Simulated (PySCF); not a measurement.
# SiF2 (SMILES F[Si]F) at CCSD(T)/STO-3G

Aim: the energy change on altering one bond length of SiF2 at CCSD(T)/STO-3G, from 2 runs. 

The calculation is run with PySCF 2.14.0.

21 further runs of the same task are left out: 4 that didn't finish, 17 set aside as unsound or not needed.

**What is known from experiment.**

The species is the free difluorosilylene molecule, with a singlet ground state, X ¹A₁. All values are taken from reference works.

Geometry offers the most direct comparison. Microwave spectroscopy gives an equilibrium Si–F distance of 1.590 Å and an equilibrium F–Si–F angle of 100.8° [5], which correspond to the minimum of a calculated potential surface. The effective r₀ angle is 101.0° [4]. The rotational constants A₀ = 1.021, B₀ = 0.294 and C₀ = 0.228 cm⁻¹ [4] belong to the ground vibrational level, so constants computed from a static geometry differ from them by vibrational averaging.

For the gas, the symmetric stretch is given as 853 cm⁻¹ and the bend as 344 cm⁻¹ [3]. A second compilation puts the bend at 345 cm⁻¹, listed with matrix data but possibly from gas-phase work, and the symmetric and antisymmetric stretches of the matrix-isolated molecule at 851.5 and 864.6 cm⁻¹ [2]. These are observed fundamentals. Harmonic frequencies should lie above them, by roughly 10 cm⁻¹ for the stretches and less for the bend. The matrix values also contain a shift due to the host, which a calculation on the free molecule leaves out.

The electric dipole moment of the singlet is 1.23 ± 0.02 D [1].

Two excited states have r₀ structures from electronic spectroscopy. The triplet ³B₁ has a bond length of 1.586 Å and an angle of 113.1°, and the singlet ¹B₁ has 1.601 Å and 115.9° [3]. The origin T₀₀ of the triplet lies 26319.478 cm⁻¹ above the ground state [3]. It connects the lowest vibrational levels of the two states, so its counterpart is the adiabatic energy difference corrected for the change in zero-point energy, not the vertical excitation energy. The singlet A ¹B₁ is excited from the ground state at 225 nm in laser-induced fluorescence on fluorine-containing plasmas [6]. That wavelength marks a vibronic transition and is likewise no measure of the vertical energy.

The enthalpy of formation is much less settled. The values for the gas are −638 ± 6 kJ/mol at 298 K [9], −619 ± 17 kJ/mol from tensimetric work [7], −587.85 kJ/mol [8] and −582 kJ/mol from transpiration measurements [7]. The first two agree within their uncertainties. The last two are older values and carry less weight. With 56 kJ/mol between the extremes, the set can expose a gross error in a computed enthalpy but cannot rank good methods.

The first ionisation energy of 11.29 ± 0.1 eV, from retarding-potential-difference electron impact [10], is an old threshold. Later values are lower, near 10.8 eV, and it is a poor target for calculation.

Sources

[1] a printed reference work, on gas-phase electric dipole moments of inorganic molecules
[2] a printed reference work, on vibrational frequencies of triatomic metal halides
[3] a printed reference work, on spectroscopy of triatomic heavy carbene analogs
[4] a printed reference work, on rotational constants and geometry of small molecules
[5] a printed reference work, on gas-phase molecular structures of inorganic molecules
[6] a printed reference work, on laser-induced fluorescence detection of plasma species
[7] a printed reference work, on structures and heats of formation of silylenes
[8] a printed reference work, on thermochemical and exergy tables of inorganic chemicals
[9] a printed reference work, on enthalpies of formation of free radicals
[10] a printed reference work, on ionization and appearance potentials of silicon compounds

The runs below aren't set against these values.

### Step 1. Starting point

SiF2: 3 atoms, total charge 0, spin state singlet. As SMILES, `F[Si]F`. Geometry: relaxed at GFN2-xTB.

Bond lengths: Si1–F2 1.617 Å, Si1–F3 1.616 Å. Angles: F2–Si1–F3 92.6°.

### Step 2. A single-point energy at CCSD(T)/STO-3G

File run.py:

```python
from pyscf import gto, scf, cc

molecule = gto.Mole()
molecule.atom = [
    ('Si', (0.004220, -0.007680, -0.744810)),
    ('F', (1.165930, -0.017340, 0.380560)),
    ('F', (-1.170150, 0.025020, 0.364240)),
]
molecule.max_memory = 1860
molecule.verbose = 3
molecule.basis = 'sto-3g'
molecule.build()

myscf = scf.RHF(molecule)
myscf.conv_tol = 1e-10
myscf.kernel()
if not myscf.converged:
    myscf = myscf.newton().run(myscf.mo_coeff, myscf.mo_occ)

mycc = cc.CCSD(myscf, frozen=7)
mycc.kernel()
e_t = mycc.ccsd_t()
etot = mycc.e_tot + e_t
print('Final energy', etot)
```

Run with:

```console
$ OMP_NUM_THREADS=1 python run.py
```

Output:

```text
converged SCF energy = -481.686962746909
E(CCSD) = -481.7686011661802  E_corr = -0.08163841927090229
CCSD(T) correction = -0.0091570427741624
Final energy -481.77775820895437
```

Run time: 0.87 s. Hardware: 1 thread of Arm Neoverse V1, shared host; peak memory 0.1 GiB.

### Step 3. The distorted shape at the same level

File calc.py:

```python
from pyscf import gto, scf, cc

molecule = gto.M(
    atom='Si 0.239068 -0.014219 -0.966595; F 1.400778 -0.023879 0.158775; F -1.170150 0.025020 0.364240',
    max_memory=1860,
    basis='sto-3g',
    verbose=3,
    spin=0,
)

hf = scf.RHF(molecule)
hf.conv_tol = 1e-10
hf.kernel()
if not hf.converged:
    hf = hf.newton().run(hf.mo_coeff, hf.mo_occ)

mycc = cc.CCSD(hf, frozen=7)
mycc.kernel()
e_t = mycc.ccsd_t()
e_final = mycc.e_tot + e_t
print('Final energy', e_final)
```

Run with:

```console
$ OMP_NUM_THREADS=1 python calc.py
```

Output:

```text
converged SCF energy = -481.63271938112
E(CCSD) = -481.7292058793386  E_corr = -0.09648649821899129
CCSD(T) correction = -0.0104279951188056
Final energy -481.7396338744574
```

Run time: 0.82 s. Hardware: 1 thread of Arm Neoverse V1, shared host; peak memory 0.1 GiB.

### Step 4. Summary of results

At CCSD(T)/STO-3G, 7 core orbitals frozen:

| quantity | value |
| --- | --- |
| first shape: total energy | -481.77776 Eh |
| first shape: dipole moment (Hartree–Fock density) | 1.34 D |
| first shape: HOMO energy (Hartree–Fock orbitals) | -7.18 eV |
| first shape: LUMO energy (Hartree–Fock orbitals) | 6.68 eV |
| first shape: HOMO–LUMO gap (Hartree–Fock orbitals) | 13.86 eV |
| first shape: correlation energy (7 core orbitals frozen) | -90.8 mEh |
| first shape: (T) correction | -9.16 mEh |
| first shape: T1 diagnostic | 0.021 |
| distorted shape: total energy | -481.73963 Eh |
| distorted shape: dipole moment (Hartree–Fock density) | 2.10 D |
| distorted shape: HOMO energy (Hartree–Fock orbitals) | -6.93 eV |
| distorted shape: LUMO energy (Hartree–Fock orbitals) | 5.83 eV |
| distorted shape: HOMO–LUMO gap (Hartree–Fock orbitals) | 12.76 eV |
| distorted shape: correlation energy (7 core orbitals frozen) | -106.9 mEh |
| distorted shape: (T) correction | -10.43 mEh |
| distorted shape: T1 diagnostic | 0.027 |
| energy change with the Si1–F3 bond stretched from 1.616 to 1.939 Å | 1.037 eV |

**Reading.** With the Si1–F3 bond stretched from 1.616 to 1.939 Å the energy rises by 1.04 eV (24 kcal/mol). The first shape isn't relaxed at this level, so the change isn't measured from a minimum. The minimal basis adds a large error of its own. The T1 diagnostic (first shape) of 0.021 is above the customary mark for such species, so a single reference may not serve. Mulliken charges (first shape) of the mean-field density run from -0.36 on F2 to +0.71 on Si1. The triples (first shape) make up 10.1 % of the correlation energy. The T1 diagnostic (distorted shape) of 0.027 is above the customary mark for such species, so a single reference may not serve. The triples (distorted shape) make up 9.8 % of the correlation energy.
